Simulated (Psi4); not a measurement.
**OMP2/def2-TZVP (density fitting for correlation) run of CH6Si (SMILES C[SiH3])**

What is the energy change on altering one bond length of CH6Si at OMP2/def2-TZVP (density fitting for correlation)? The job is set up through a Python script.

The results are computed with Psi4 1.11.

1 further run of the same task is left out (set aside as unsound or not needed).

**What is known from experiment.**

Methylsilane is a symmetric rotor whose threefold axis runs along the C–Si bond. A compilation of rotational spectroscopy gives the rotational constant B, perpendicular to that axis, as 10968.96 MHz [5]. The compiled C–Si bond length is 1.867 Å [4], and the compiled electric dipole moment of the gas-phase molecule is 0.735 D [1].

The gas-phase heat of formation from the elements is listed as −8.0 kcal/mol, a compiled experimental value [3]. For breaking one Si–H bond to give CH₃SiH₂ and H, a reference work lists an enthalpy of 374.9 kJ/mol at 298 K [6]; this is an older value, and later work puts it higher. Zero-point energy, only partly offset by thermal terms, places this enthalpy roughly 20 kJ/mol below the static bond energy.

Fragmentation on ionization was studied in the gas phase by electron impact with the retarding potential difference method. The compiled appearance energies are 11.45 ± 0.05 eV for CH₄Si⁺, formed with loss of H₂, 11.80 ± 0.05 eV for CH₅Si⁺, formed with loss of H, and 14.05 ± 0.05 eV for CH₃Si⁺, formed with loss of H₂ and H [2]. Among these three channels, loss of H₂ thus opens first, 0.35 eV below loss of a hydrogen atom. These energies are onsets of ion formation, not adiabatic reaction energies.

Sources

[1] a printed reference work, on gas-phase electric dipole moments of small molecules
[2] a printed reference work, on ionization and appearance potentials of silicon compounds
[3] a printed reference work, on calculated and experimental heats of formation of molecules
[4] a printed reference work, on pi bonding and geometry of small molecules
[5] a printed reference work, on rotational energy levels of symmetric rotor molecules
[6] a printed reference work, on bond dissociation energies of polyatomic molecules

The runs below aren't set against these values.

## 1. The molecule

CH6Si: 8 atoms, total charge 0, spin state singlet. As SMILES, `C[SiH3]`. Geometry: relaxed at PBE0-D4/def2-TZVP.

Bond lengths: C1–Si2 1.871 Å, C1–H3 1.092 Å, C1–H4 1.092 Å, C1–H5 1.092 Å, Si2–H6 1.488 Å, Si2–H7 1.488 Å, Si2–H8 1.488 Å. Some angles: C1–Si2–H6 110.7°, C1–Si2–H7 110.7°, C1–Si2–H8 110.7°, Si2–C1–H3 110.8°, Si2–C1–H4 110.8°, Si2–C1–H5 110.8°, H6–Si2–H7 108.2°, H6–Si2–H8 108.2°, H7–Si2–H8 108.2°, H3–C1–H4 108.1°.

## 2. A single-point energy at OMP2/def2-TZVP (density fitting for correlation)

Contents of calc.py:

```python
import psi4

psi4.set_memory('2200 MB')
psi4.set_num_threads(1)
psi4.core.set_output_file('output.dat', False)

geom = psi4.geometry("""
C     -0.34298529     0.45304294    -1.77690947
Si     0.30692932    -0.40544074     1.59020453
H     -2.34414857     0.21261309    -2.22152424
H      0.74732999    -0.73967660    -3.06097838
H      0.16365028     2.42021004    -2.14268486
H     -1.18100324     1.22117882     3.33610360
H      3.03406868    -0.07560794     2.19183664
H     -0.38382227    -3.08631960     2.08395218
units au
symmetry c1
no_reorient
no_com
""")

psi4.set_options({
    'basis': 'def2-TZVP',
    'puream': True,
    'e_convergence': 1e-09,
    'd_convergence': 1e-08,
    'scf_type': 'pk',
    'num_frozen_docc': 6,
})

e_tot = psi4.energy("omp2")
print(f'total energy {e_tot:.8f} hartree = {e_tot * 27.211386:.5f} eV')
```

The run is started by

```sh
$ python calc.py
```

output.dat:

```text
[...]
  Running in c1 symmetry.
[...]
  Nuclear repulsion =   62.848656056025746
[...]
  Multiplicity = 1
[...]
  Nalpha       = 13
  Nbeta        = 13
[...]
    Number of basis functions: 104
[...]
   @RHF iter   1:  -330.23119304900814   -5.40357e-01   3.64509e-03 DIIS/ADIIS
[...]
   @RHF iter  10:  -330.31986844112976   -2.27374e-12   2.96710e-09 DIIS
[...]
    Orbital Energies [Eh]
    ---------------------
    Doubly Occupied:
       1A    -68.762070     2A    -11.209569     3A     -6.112565
       4A     -4.218861     5A     -4.218861     6A     -4.218574
       7A     -0.949939     8A     -0.696654     9A     -0.565449
      10A     -0.565446    11A     -0.467581    12A     -0.467580
      13A     -0.456741
[...]
  @RHF Final Energy:  -330.31986844112976
   => Energetics <=
    Nuclear Repulsion Energy =             62.8486560560257459
    One-Electron Energy =                -580.5172688946909147
    Two-Electron Energy =                 187.3487443975353699
    Total Energy =                       -330.3198684411297563
[...]
 Multipole Moments:
 ------------------------------------------------------------------------------------
     Multipole            Electronic (a.u.)      Nuclear  (a.u.)        Total (a.u.)
 ------------------------------------------------------------------------------------
 L = 1.  Multiply by 2.5417464519 to convert [e a0] to [Debye]
 Dipole X            :         -2.3303212            2.2751736           -0.0551476
 Dipole Y            :          3.0783540           -3.0055149            0.0728391
 Dipole Z            :        -12.0737866           11.7881115           -0.2856751
 Magnitude           :                                                    0.2999284
[...]
	Warning: cc_lambda option is changed to TRUE
	For this residual convergence, default PCG convergence is:     1.00e-07
[...]
	DF-MP2 Total Energy (a.u.)         :  -330.61964605534632
[...]
	DF-MP2 Total Energy (a.u.)         :  -330.62239144803664
[...]
	DF-OMP2 Total Energy (a.u.)        :  -330.62239144803709
[...]
```

Standard output:

```text
total energy -330.62239145 hartree = -8996.69351 eV
```

Wall time 18 s (1 thread of AMD EPYC 7R43 (Zen 3), shared host); peak memory 0.42 GiB.

## 3. The distorted shape, same level

Contents of ch6si.xyz:

```xyz
8
CH6Si
C     -0.456629     0.603163    -2.365704
Si     0.162420    -0.214550     0.841500
H     -1.515599     0.475933    -2.600984
H      0.120341    -0.027997    -3.045204
H     -0.188529     1.644143    -2.559264
H     -0.624960     0.646220     1.765390
H      1.605560    -0.040010     1.159870
H     -0.203110    -1.633210     1.102780
```

Contents of run.py:

```python
import psi4

psi4.set_memory('2200 MB')
psi4.set_num_threads(1)
psi4.core.set_output_file('run.log', False)

with open('ch6si.xyz') as f:
    atoms = ''.join(f.readlines()[2:])
geom = psi4.geometry('0 1\n' + atoms + 'symmetry c1\nno_reorient\nno_com')

psi4.set_options({
    'basis': 'def2-TZVP',
    'puream': True,
    'e_convergence': 1e-09,
    'd_convergence': 1e-08,
    'scf_type': 'pk',
    'num_frozen_docc': 6,
})

e, wfn = psi4.energy("omp2", return_wfn=True)
print('E =', round(e, 9))
```

The run is started by

```sh
$ python run.py
```

run.log:

```text
[...]
  Running in c1 symmetry.
[...]
  Nuclear repulsion =   47.463556440620991
[...]
  Multiplicity = 1
[...]
  Nalpha       = 13
  Nbeta        = 13
[...]
    Number of basis functions: 104
[...]
   @RHF iter   1:  -329.98703265518657   -9.54559e-01   4.40334e-03 DIIS/ADIIS
[...]
   @RHF iter  10:  -330.14997014410517   -4.68958e-11   7.51336e-09 DIIS
[...]
    Orbital Energies [Eh]
    ---------------------
    Doubly Occupied:
       1A    -68.820385     2A    -11.260383     3A     -6.164777
       4A     -4.270576     5A     -4.270343     6A     -4.270343
       7A     -0.909904     8A     -0.715489     9A     -0.550807
      10A     -0.550805    11A     -0.496555    12A     -0.496555
      13A     -0.290497
[...]
  @RHF Final Energy:  -330.14997014410517
   => Energetics <=
    Nuclear Repulsion Energy =             47.4635564406209909
    One-Electron Energy =                -549.0922129465880062
    Two-Electron Energy =                 171.4786863618618895
    Total Energy =                       -330.1499701441051116
[...]
 Multipole Moments:
 ------------------------------------------------------------------------------------
     Multipole            Electronic (a.u.)      Nuclear  (a.u.)        Total (a.u.)
 ------------------------------------------------------------------------------------
 L = 1.  Multiply by 2.5417464519 to convert [e a0] to [Debye]
 Dipole X            :          2.4313550           -2.4040926            0.0272624
 Dipole Y            :         -3.2114223            3.1754145           -0.0360077
 Dipole Z            :         12.5957222          -12.4544970            0.1412252
 Magnitude           :                                                    0.1482712
[...]
	Warning: cc_lambda option is changed to TRUE
	For this residual convergence, default PCG convergence is:     1.00e-07
[...]
	DF-MP2 Total Energy (a.u.)         :  -330.46531395273456
[...]
	DF-MP2 Total Energy (a.u.)         :  -330.47241018013000
[...]
	DF-OMP2 Total Energy (a.u.)        :  -330.47241018014813
[...]
```

The script printed:

```text
E = -330.47241018
```

Wall time 21 s (1 thread of AMD EPYC 7R43 (Zen 3), shared host); peak memory 0.42 GiB.

## 4. Outcome

At OMP2/def2-TZVP (density fitting for correlation), 6 core orbitals frozen:

```
                                                          quantity          value
                                         first shape: total energy  -330.62239 Eh
                  first shape: HOMO energy (Hartree–Fock orbitals)      -12.43 eV
                  first shape: LUMO energy (Hartree–Fock orbitals)        3.22 eV
                first shape: HOMO–LUMO gap (Hartree–Fock orbitals)       15.65 eV
          first shape: correlation energy (6 core orbitals frozen)     -302.5 mEh
                                     distorted shape: total energy  -330.47241 Eh
              distorted shape: HOMO energy (Hartree–Fock orbitals)       -7.90 eV
              distorted shape: LUMO energy (Hartree–Fock orbitals)        0.17 eV
            distorted shape: HOMO–LUMO gap (Hartree–Fock orbitals)        8.07 eV
      distorted shape: correlation energy (6 core orbitals frozen)     -322.4 mEh
energy change with the C1–Si2 bond stretched from 1.871 to 3.367 Å       4.081 eV
```

**Reading.** One bond (distorted shape) is far stretched, which a spin-restricted single reference describes badly; perturbation theory on it can break down and give far too much correlation. With the C1–Si2 bond stretched from 1.871 to 3.367 Å the energy rises by 4.08 eV (394 kJ/mol). The first shape isn't relaxed at this level, so the change isn't measured from a minimum. A restricted reference can't describe the breaking bond well at this length.
